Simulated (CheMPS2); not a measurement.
# A workflow on KCl (SMILES [Cl][K]), part 2 of 4

CheMPS2 1.8.12.

## 3. The energy at DMRG/STO-6G (ground state) (run 3)

integrals.py

```python
from pyscf import ao2mo, gto, mcscf, scf
from pyscf.tools import fcidump

mol = gto.M(atom="""
Cl     2.07440906    -0.73633178     1.04532090
K     -2.07440906     0.73633178    -1.04532090
""", basis="sto-6g", unit="bohr", verbose=3)
print("basis functions = %d" % (mol.nao))
mf = scf.RHF(mol)
mf.conv_tol = 1e-10
mf.max_cycle = 200
mf.kernel()
if not mf.converged:
    mf = mf.newton().run(mf.mo_coeff, mf.mo_occ)
print("E(HF) = %.10f" % (mf.e_tot))
# FCIDUMP for the DMRG program
cas = mcscf.CASCI(mf, 12, 16)
h1, ecore = cas.get_h1eff()
fcidump.from_integrals("FCIDUMP", h1, cas.get_h2eff(), 12, 16, nuc=ecore, ms=0)
```

dmrg.input

```
FCIDUMP = FCIDUMP
GROUP = 0
MULTIPLICITY = 1
NELECTRONS = 16
IRREP = 0
EXCITATION = 0
SWEEP_STATES = 10, 20, 20
SWEEP_ENERGY_CONV = 1e-04, 1e-04, 1e-06
SWEEP_MAX_SWEEPS = 3, 4, 6
SWEEP_NOISE_PREFAC = 0.05, 0.005, 0.0
SWEEP_DVDSON_RTOL = 3e-04, 3e-04, 3e-05
NOCC = 0
NACT = 12
NVIR = 0
MOLCAS_FIEDLER = TRUE
PRINT_CORR = TRUE
TMP_FOLDER = .
```

Run with:

```bash
$ python integrals.py && chemps2 --file=dmrg.input
```

The log of the run:

```text
$ python integrals.py
basis functions = 22
converged SCF energy = -1055.28213083844
E(HF) = -1055.2821308384

$ chemps2 --file=dmrg.input

Running chemps2 version 1.8.12 () with the following options:

   FCIDUMP            = FCIDUMP
   GROUP              = c1
   MULTIPLICITY       = 1
   NELECTRONS         = 16
   IRREP              = A
   EXCITATION         = 0
   SWEEP_STATES       = [ 10 ; 20 ; 20 ]
   SWEEP_ENERGY_CONV  = [ 0.0001 ; 0.0001 ; 1e-06 ]
   SWEEP_MAX_SWEEPS   = [ 3 ; 4 ; 6 ]
   SWEEP_NOISE_PREFAC = [ 0.05 ; 0.005 ; 0 ]
   SWEEP_DVDSON_RTOL  = [ 0.0003 ; 0.0003 ; 3e-05 ]
   NOCC               = [ 0 ]
   NACT               = [ 12 ]
   NVIR               = [ 0 ]
   MOLCAS_2RDM        =
   MOLCAS_3RDM        =
   MOLCAS_F4RDM       =
   MOLCAS_FOCK        =
   MOLCAS_FIEDLER     = TRUE
   MOLCAS_MPS         = FALSE
   MOLCAS_STATE_AVG   = FALSE
   PRINT_CORR         = TRUE
   TMP_FOLDER         = .

CheMPS2::Hamiltonian : Reading FCIDUMP file FCIDUMP
CheMPS2::Hamiltonian : Finished reading FCIDUMP file FCIDUMP
   EdmistonRuedenberg::FiedlerGlobal : Cost function at start = 57.1697867820628
   EdmistonRuedenberg::FiedlerGlobal : Cost function at end   = 28.7431507101084
   EdmistonRuedenberg::FiedlerGlobal : Reordering = [ 6, 7, 4, 5, 11, 1, 8, 9, 10, 0, 2, 3 ].

   CheMPS2: a spin-adapted implementation of DMRG for ab initio quantum chemistry

   Stats: nIt(DAVIDSON) = 18
Energy at sites (10, 11) is -1050.72705740715
   Stats: nIt(DAVIDSON) = 14
Energy at sites (9, 10) is -1051.91103912209
   Stats: nIt(DAVIDSON) = 14
Energy at sites (8, 9) is -1052.51265512202
   Stats: nIt(DAVIDSON) = 20
Energy at sites (7, 8) is -1053.41094822977
   Stats: nIt(DAVIDSON) = 8
Energy at sites (6, 7) is -1053.89587098807
   Stats: nIt(DAVIDSON) = 9
Energy at sites (5, 6) is -1054.39664143707
   Stats: nIt(DAVIDSON) = 12
Energy at sites (4, 5) is -1054.69245459353
   Stats: nIt(DAVIDSON) = 11
Energy at sites (3, 4) is -1055.15995910402
   Stats: nIt(DAVIDSON) = 5
Energy at sites (2, 3) is -1055.15968632329
   Stats: nIt(DAVIDSON) = 3
Energy at sites (1, 2) is -1055.15966820862
******************************************************************
***  Information on left sweep 0 of instruction 0:
***     Elapsed wall time        = 1.640881 seconds
***     Minimum energy           = -1055.15995910402
***     Maximum discarded weight = 0
******************************************************************
   Stats: nIt(DAVIDSON) = 1
Energy at sites (0, 1) is -1055.15966820862
   Stats: nIt(DAVIDSON) = 1
Energy at sites (1, 2) is -1055.15966820862
   Stats: nIt(DAVIDSON) = 4
Energy at sites (2, 3) is -1055.15968630552
   Stats: nIt(DAVIDSON) = 7
Energy at sites (3, 4) is -1055.16123047936
   Stats: nIt(DAVIDSON) = 6
Energy at sites (4, 5) is -1055.2914111764
   Stats: nIt(DAVIDSON) = 4
Energy at sites (5, 6) is -1055.29416178575
   Stats: nIt(DAVIDSON) = 4
Energy at sites (6, 7) is -1055.29422959731
   Stats: nIt(DAVIDSON) = 2
Energy at sites (7, 8) is -1055.29423321928
   Stats: nIt(DAVIDSON) = 5
Energy at sites (8, 9) is -1055.2960589987
   Stats: nIt(DAVIDSON) = 1
Energy at sites (9, 10) is -1055.29605718132
******************************************************************
***  Information on right sweep 0 of instruction 0:
***     Elapsed wall time        = 0.308982 seconds
***     Minimum energy           = -1055.2960589987
***     Maximum discarded weight = 9.09030369583095e-05
***     Energy difference with respect to previous leftright sweep = 1055.29605718132
******************************************************************
[... 10 site updates ...]
******************************************************************
***  Information on left sweep 1 of instruction 0:
***     Elapsed wall time        = 0.145759 seconds
***     Minimum energy           = -1055.29834791791
***     Maximum discarded weight = 0.000102528312944213
******************************************************************
[... 10 site updates ...]
******************************************************************
***  Information on right sweep 1 of instruction 0:
***     Elapsed wall time        = 0.127253 seconds
***     Minimum energy           = -1055.29845317384
***     Maximum discarded weight = 0.000113323112500649
***     Energy difference with respect to previous leftright sweep = 0.00226291312924332
******************************************************************
[... 10 site updates ...]
******************************************************************
***  Information on left sweep 2 of instruction 0:
***     Elapsed wall time        = 0.122957 seconds
***     Minimum energy           = -1055.29853810247
***     Maximum discarded weight = 0.00011231903279239
******************************************************************
[... 10 site updates ...]
******************************************************************
***  Information on right sweep 2 of instruction 0:
***     Elapsed wall time        = 0.127824 seconds
***     Minimum energy           = -1055.298882345
***     Maximum discarded weight = 0.000112430344871419
[... 7 lines left out ...]
***     Maximum discarded weight during the last sweep     = 0.000112430344871419
[... 5 lines left out ...]
***     Minimum energy           = -1055.3005518988
***     Maximum discarded weight = 2.64227335316107e-06
[... 5 lines left out ...]
***     Minimum energy           = -1055.3016822911
***     Maximum discarded weight = 1.07716002892568e-05
[... 6 lines left out ...]
***     Minimum energy           = -1055.30183888807
***     Maximum discarded weight = 1.10448384175157e-05
[... 5 lines left out ...]
***     Minimum energy           = -1055.301856817
***     Maximum discarded weight = 1.09219253376374e-05
[... 6 lines left out ...]
***     Minimum energy           = -1055.30185853933
***     Maximum discarded weight = 1.09813630967187e-05
[... 5 lines left out ...]
***     Minimum energy           = -1055.30186359023
***     Maximum discarded weight = 1.10625915264954e-05
[... 7 lines left out ...]
***     Maximum discarded weight during the last sweep     = 1.10625915264954e-05
[... 5 lines left out ...]
***     Minimum energy           = -1055.30215051216
***     Maximum discarded weight = 1.29271954360012e-05
[... 5 lines left out ...]
***     Minimum energy           = -1055.30251228363
***     Maximum discarded weight = 1.92158843797096e-05
[... 6 lines left out ...]
***     Minimum energy           = -1055.3025577032
***     Maximum discarded weight = 2.42758944146294e-05
[... 5 lines left out ...]
***     Minimum energy           = -1055.30255865469
***     Maximum discarded weight = 2.42458597378659e-05
[... 6 lines left out ...]
***     Minimum energy           = -1055.3025854223
***     Maximum discarded weight = 2.40496268713515e-05
[... 5 lines left out ...]
***     Minimum energy           = -1055.30259738148
***     Maximum discarded weight = 2.40496384004062e-05
[... 6 lines left out ...]
***     Minimum energy           = -1055.30266112322
***     Maximum discarded weight = 2.46391934173578e-05
[... 5 lines left out ...]
***     Minimum energy           = -1055.30266633093
***     Maximum discarded weight = 2.44496808643045e-05
[... 6 lines left out ...]
***     Minimum energy           = -1055.30269658267
***     Maximum discarded weight = 2.45109606386705e-05
[... 5 lines left out ...]
***     Minimum energy           = -1055.30270107104
***     Maximum discarded weight = 2.47675759727499e-05
[... 6 lines left out ...]
***     Minimum energy           = -1055.30270528813
***     Maximum discarded weight = 2.4715736236433e-05
[... 5 lines left out ...]
***     Minimum energy           = -1055.30270588626
***     Maximum discarded weight = 2.47147751345853e-05
[... 6 lines left out ...]
***     Minimum energy encountered during the last sweep   = -1055.30270588626
***     Maximum discarded weight during the last sweep     = 2.47147751345853e-05
******************************************************************
********************************************
***  2-RDM and Correlations calculation  ***
********************************************
   N(N-1)                     = 240
   Double trace of DMRG 2-RDM = 240
   Econst + 0.5 * trace(2DM-A * Ham) = -1055.30266300005
   NOON of irrep A = [ 1.99983671553757 , 1.99899018015693 , 1.99863075283921 , 1.99855887444105 , 1.99645509222233 , 1.99598940064961 , 1.99596457480833 , 1.98772678520614 , 0.013207957267714 , 0.00540319032810153 , 0.00530521307012871 , 0.00393126347290346 ].
   Single-orbital entropies (Hamiltonian index order is used!) = [ 0.00994114452941439 , 0.0225276554684148 , 0.0262760427025239 , 0.026338651333995 , 0.00778197145254287 , 0.0642704927714469 , 0.0127484714877671 , 0.0123087695885715 , 0.0567815647541567 , 0.0353948729414365 , 0.0358797843619616 , 0.0529525238910456 ].
   Idistance(0) = 0.326685077617527
   Idistance(1) = 0.9719926312251
   Idistance(2) = 3.86428811499762
***************************************************
***  Timing information 2-RDM and Correlations  ***
***************************************************
***     Elapsed wall time        = 0.122631 seconds
***************************************************
--------------------------------------------------------
Spin correlation function = 4 * ( < S_i^z S_j^z > - < S_i^z > * < S_j^z > )
Hamiltonian index order is used!

   Columns 1 to 8

    0.001054   -0.000179   -0.000191   -0.000191   -0.000014   -0.000013   -0.000000   -0.000000
   -0.000179    0.002419   -0.000209   -0.000207   -0.000058   -0.000036    0.000000    0.000000
   -0.000191   -0.000209    0.002784   -0.000254   -0.000013    0.000043    0.000000   -0.000003
[... 8 lines of this table left out ...]
    0.000010   -0.001464    0.000093    0.000093   -0.000363   -0.001776    0.000103    0.000107

   Columns 9 to 12

   -0.000701    0.000112    0.000113    0.000010
   -0.000599    0.000169    0.000163   -0.001464
    0.000084   -0.002289   -0.000045    0.000093
[... 8 lines of this table left out ...]
   -0.002117   -0.000276   -0.000272    0.005862

--------------------------------------------------------
Spin-flip correlation function = < S_i^+ S_j^- > + < S_i^- S_j^+ >
Hamiltonian index order is used!

   Columns 1 to 8

    0.001054   -0.000179   -0.000191   -0.000191   -0.000014   -0.000013   -0.000000   -0.000000
   -0.000179    0.002419   -0.000209   -0.000207   -0.000058   -0.000036    0.000000    0.000000
   -0.000191   -0.000209    0.002784   -0.000254   -0.000013    0.000043    0.000000   -0.000003
[... 8 lines of this table left out ...]
    0.000010   -0.001464    0.000093    0.000093   -0.000363   -0.001776    0.000103    0.000107

   Columns 9 to 12

   -0.000701    0.000112    0.000113    0.000010
   -0.000599    0.000169    0.000163   -0.001464
    0.000084   -0.002289   -0.000045    0.000093
[... 8 lines of this table left out ...]
   -0.002117   -0.000276   -0.000272    0.005862

--------------------------------------------------------
Density correlation function = < n_i n_j > - < n_i > * < n_j >
Hamiltonian index order is used!

   Columns 1 to 8

    0.001414    0.000299    0.000349    0.000358    0.000021    0.000013   -0.000002   -0.000000
    0.000299    0.004179    0.000948    0.000949    0.000061    0.000103   -0.000000   -0.000003
    0.000349    0.000948    0.005242    0.001154    0.000074    0.000226    0.000002   -0.000002
[... 8 lines of this table left out ...]
   -0.000345   -0.002907   -0.000928   -0.000928   -0.001149   -0.010526   -0.000854   -0.000846

   Columns 9 to 12

   -0.001246   -0.000426   -0.000435   -0.000345
   -0.001707   -0.000959   -0.000963   -0.002907
   -0.000806   -0.004725   -0.001534   -0.000928
[... 8 lines of this table left out ...]
    0.002389    0.001633    0.001643    0.012819

--------------------------------------------------------
Singlet diradical correlation function = < d_i,up d_j,down > + < d_i,down d_j,up > - < d_i,up > * < d_j,down > - < d_i,down > * < d_j,up >
Hamiltonian index order is used!

   Columns 1 to 8

   -0.000001    0.000238    0.000270    0.000272    0.000017    0.000016   -0.000001   -0.000000
    0.000238   -0.000003    0.000567    0.000567    0.000059    0.000073    0.000000   -0.000001
    0.000270    0.000567   -0.000004    0.000688    0.000043    0.000085    0.000000    0.000002
[... 8 lines of this table left out ...]
    0.000119    0.001565    0.000393    0.000394    0.000399    0.001913    0.000302    0.000295

   Columns 9 to 12

    0.000779    0.000118    0.000120    0.000119
    0.000724    0.000377    0.000383    0.001565
    0.000295    0.002376    0.000580    0.000393
[... 8 lines of this table left out ...]
    0.002253    0.000923    0.000928   -0.000017

--------------------------------------------------------
Two-orbital mutual information = 0.5 * ( s1(i) + s1(j) - s2(i,j) ) * ( 1 - delta(i,j) )
Hamiltonian index order is used!

   Columns 1 to 8

    0           0.000931    0.000826    0.000837    0.000050    0.000106    0.000011    0.000011
    0.000931    0           0.002080    0.002082    0.000213    0.000242    0.000008    0.000009
    0.000826    0.002080    0           0.002589    0.000104    0.000260    0.000005    0.000028
[... 8 lines of this table left out ...]
    0.000488    0.006651    0.001514    0.001515    0.002203    0.018175    0.001584    0.001582

   Columns 9 to 12

    0.002999    0.000838    0.000847    0.000488
    0.002819    0.001865    0.001867    0.006651
    0.001173    0.012684    0.002705    0.001514
[... 8 lines of this table left out ...]
    0.008554    0.002920    0.002932    0

--------------------------------------------------------
```

It took 8.2 s on 1 thread of Arm Neoverse V1, shared host; peak memory 0.1 GiB.

No converged result was reached.

Runs 4 to 5 aren't shown in full; the table further down has their settings and results.

(Continued in part 3 of 4.)
